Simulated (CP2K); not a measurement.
**Cu2 (SMILES [Cu][Cu]) at GFN2-xTB**

What is the energy change on altering one bond length of Cu2 at GFN2-xTB? 

The results are computed with CP2K 2026.2.

5 further runs of the same task are left out: 2 that didn't finish, 3 set aside as unsound or not needed.

**What is known from experiment.**

The values below describe the free Cu₂ molecule and are all taken from reference works. The spectroscopic constants refer to its ¹Σg⁺ ground state.

Supersonic beam spectroscopy, applied to dimers in a jet, gives a first ionisation potential of 7.894 ± 0.015 eV [2]. A second compilation lists 7.90 eV [1], the same within that uncertainty. The jet work also gives a harmonic stretching frequency of 266.1 cm⁻¹ [2]. Compiled spectroscopic data put ωe at 266.4 cm⁻¹ [6], while another value from gas-phase spectroscopy is 264.55 cm⁻¹ [3]. These three frequencies span just under 2 cm⁻¹.

Optical spectroscopy of the gas-phase dimer gives an equilibrium bond length of 2.220 Å [2]. A compiled distance of 4.19 a.u. [7] agrees with this to within 0.01 Å. Another compilation has 2.21 Å [6], slightly below the usual 2.22 Å and possibly truncated, so 2.220 Å is the better reference.

High-temperature mass spectrometry gives a dissociation energy D₀ of 2.04 eV, corrected to 0 K with partition functions [3]. Compiled bond energies of 46 kcal/mol [4] and 45 ± 2 kcal/mol [5] correspond to about 2.0 eV, and the mass-spectrometric result lies right at the upper limit of the range quoted for the latter. A well depth Dₑ calculated with fixed nuclei should be compared with D₀ only after subtracting the zero-point energy of the stretch, about 0.02 eV.

Thermochemical tables give a standard enthalpy of formation of 484.2 kJ/mol for the gaseous dimer [8]. This is measured from solid copper, so it combines the cost of vaporising two atoms with the energy regained when they bind, and is not itself a bond energy.

Sources

[1] a printed reference work, on ionic radii, ionisation potentials and electron affinities
[2] a printed reference work, on bond lengths and energies of transition metal dimers
[3] a printed reference work, on spectroscopic constants of transition-metal dimer molecules
[4] a printed reference work, on lone pairs, electronegativity and diatomic bond energies
[5] a printed reference work, on relativistic effects in heavy metal hydrides and dimers
[6] a printed reference work, on molecular orbitals and spectroscopic parameters of dimers
[7] a printed reference work, on real-space finite-difference calculations of diatomic molecules
[8] a printed reference work, on standard thermodynamic properties of inorganic substances

The runs below aren't set against these values.

## Step 1: The molecule

Cu2: 2 atoms, total charge 0, spin state singlet. SMILES: `[Cu][Cu]`. Geometry: the measured bond length.

Bond lengths: Cu1–Cu2 2.220 Å.

## Step 2: A single-point energy at GFN2-xTB

File molecule.pdb:

```
HETATM    1 Cu   MOL A   1       0.000   0.000   0.000  1.00  0.00          CU
HETATM    2 Cu   MOL A   1       0.000   0.000   2.220  1.00  0.00          CU
END
```

File gas.inp:

```
&GLOBAL
  PROJECT_NAME gas
  RUN_TYPE ENERGY
  PRINT_LEVEL MEDIUM
&END

&FORCE_EVAL
  METHOD Quickstep
  &DFT
    &QS
      METHOD XTB
      EPS_DEFAULT 1.0E-10
      &XTB
        GFN_TYPE TBLITE
        &TBLITE
          METHOD GFN2
        &END
        CHECK_ATOMIC_CHARGES F
      &END
    &END
    &POISSON
      PERIODIC NONE
      POISSON_SOLVER ANALYTIC
    &END
    &SCF
      SCF_GUESS ATOMIC
      EPS_SCF 1.0E-07
      MAX_SCF 150
      ADDED_MOS 8
      &DIAGONALIZATION
        ALGORITHM STANDARD
      &END
      &MIXING
        METHOD DIRECT_P_MIXING
        ALPHA 0.4
      &END
    &END
    &PRINT
      &MOMENTS
        PERIODIC F
        REFERENCE COM
        MAX_MOMENT 1
      &END
      &MO ON
        ENERGIES T
        OCCUPATION_NUMBERS T
        NDIGITS 6
        &EACH
          QS_SCF 0
        &END
        ADD_LAST NUMERIC
      &END
      &HIRSHFELD OFF
      &END
    &END
  &END
  &SUBSYS
    &CELL
      ABC 12 12 14.2
      PERIODIC NONE
    &END
    &TOPOLOGY
      COORD_FILE_NAME molecule.pdb
      COORD_FILE_FORMAT PDB
      CONN_FILE_FORMAT OFF
      &CENTER_COORDINATES
      &END
    &END
  &END
&END
```

Started as:

```console
$ OMP_NUM_THREADS=1 cp2k.psmp -i gas.inp -o gas.out
```

Log (excerpt; [...] marks lines left out):

```text
CP2K| version string:                                       CP2K version 2026.2
[...]
 GLOBAL| Method name                                                        CP2K
[...]
 GLOBAL| Run type                                                         ENERGY
[...]
                             - Atoms:                                          2
[...]
                             - Spherical basis functions:                     18
[...]
 Number of electrons:                                                         22
[...]
  *** SCF run converged in     8 steps ***
[...]
  Fermi energy:                                                -0.16370780749305
[...]
 TB_DIPOLE| Moment [Debye]          0.00000000       0.00000000      -0.00000000
 TB_DIPOLE| Derivative [a.u.]       0.00000000       0.00000000       0.00000000
[...]
 ENERGY| Total FORCE_EVAL ( QS ) energy [hartree]             -7.775723729531014
[...]
```

It took 1.6 s on 1 thread of Intel Xeon at 2.50GHz (Skylake/Cascade Lake), shared host; peak memory 0.19 GiB.

## Step 3: The distorted shape, same level

File molecule.pdb:

```
HETATM    1 Cu   MOL A   1       0.000   0.000  -1.776  1.00  0.00          CU
HETATM    2 Cu   MOL A   1       0.000   0.000   2.220  1.00  0.00          CU
END
```

File qs.inp:

```
&force_eval
  method QS
  &dft
    &qs
      method XTB
      eps_default 1.0E-10
      &xtb
        gfn_type TBLITE
        &tblite
          method GFN2
        &end tblite
        check_atomic_charges F
      &end xtb
    &end qs
    &poisson
      periodic NONE
      poisson_solver ANALYTIC
    &end poisson
    &scf
      scf_guess ATOMIC
      eps_scf 1.0E-07
      max_scf 150
      added_mos 8
      &diagonalization
        algorithm STANDARD
      &end diagonalization
      &mixing
        method DIRECT_P_MIXING
        alpha 0.4
      &end mixing
    &end scf
    &print
      &moments
        periodic F
        reference COM
        max_moment 1
      &end moments
      &mo ON
        energies T
        occupation_numbers T
        ndigits 6
        &each
          qs_scf 0
        &end each
        add_last NUMERIC
      &end mo
      &hirshfeld OFF
      &end hirshfeld
    &end print
  &end dft
  ! atoms, cell and kinds
  &subsys
    &cell
      abc 12 12 16
      periodic NONE
    &end cell
    &topology
      coord_file_name molecule.pdb
      coord_file_format PDB
      conn_file_format OFF
      &center_coordinates
      &end center_coordinates
    &end topology
  &end subsys
&end force_eval

&global
  project_name qs
  run_type ENERGY
  print_level MEDIUM
&end global
```

Started as:

```console
$ OMP_NUM_THREADS=1 cp2k.psmp -i qs.inp > qs.out 2>&1
```

Log (excerpt; [...] marks lines left out):

```text
CP2K| version string:                                       CP2K version 2026.2
[...]
 GLOBAL| Method name                                                        CP2K
[...]
 GLOBAL| Run type                                                         ENERGY
[...]
                             - Atoms:                                          2
[...]
                             - Spherical basis functions:                     18
[...]
 Number of electrons:                                                         22
[...]
  *** SCF run converged in     9 steps ***
[...]
  Fermi energy:                                                -0.21977343037463
[...]
 TB_DIPOLE| Moment [Debye]          0.00000000       0.00000000      -0.00000000
 TB_DIPOLE| Derivative [a.u.]       0.00000000       0.00000000       0.00000000
[...]
 ENERGY| Total FORCE_EVAL ( QS ) energy [hartree]             -7.594548573388884
[...]
```

Wall time 1.5 s (1 thread of Intel Xeon at 2.50GHz (Skylake/Cascade Lake), shared host); peak memory 0.19 GiB.

## Step 4: Outcome

Level: GFN2-xTB.

| quantity | value |
| --- | --- |
| first shape: total energy | -7.77572 Eh |
| first shape: dipole moment (from atomic charges alone) | 0.00 D |
| first shape: HOMO energy | -9.21 eV |
| first shape: LUMO energy | -3.56 eV |
| first shape: HOMO–LUMO gap | 5.66 eV |
| distorted shape: total energy | -7.59455 Eh |
| distorted shape: dipole moment (from atomic charges alone) | 0.00 D |
| distorted shape: HOMO energy | -8.33 eV |
| distorted shape: LUMO energy | -5.08 eV |
| distorted shape: HOMO–LUMO gap | 3.24 eV |
| energy change with the Cu1–Cu2 bond stretched from 2.220 to 3.996 Å | 4.930 eV |

What this shows: One bond (distorted shape) is far stretched, which a spin-restricted single reference describes badly. With the Cu1–Cu2 bond stretched from 2.220 to 3.996 Å the energy rises by 4.93 eV (476 kJ/mol). The first shape isn't relaxed at this level, so the change isn't measured from a minimum. 
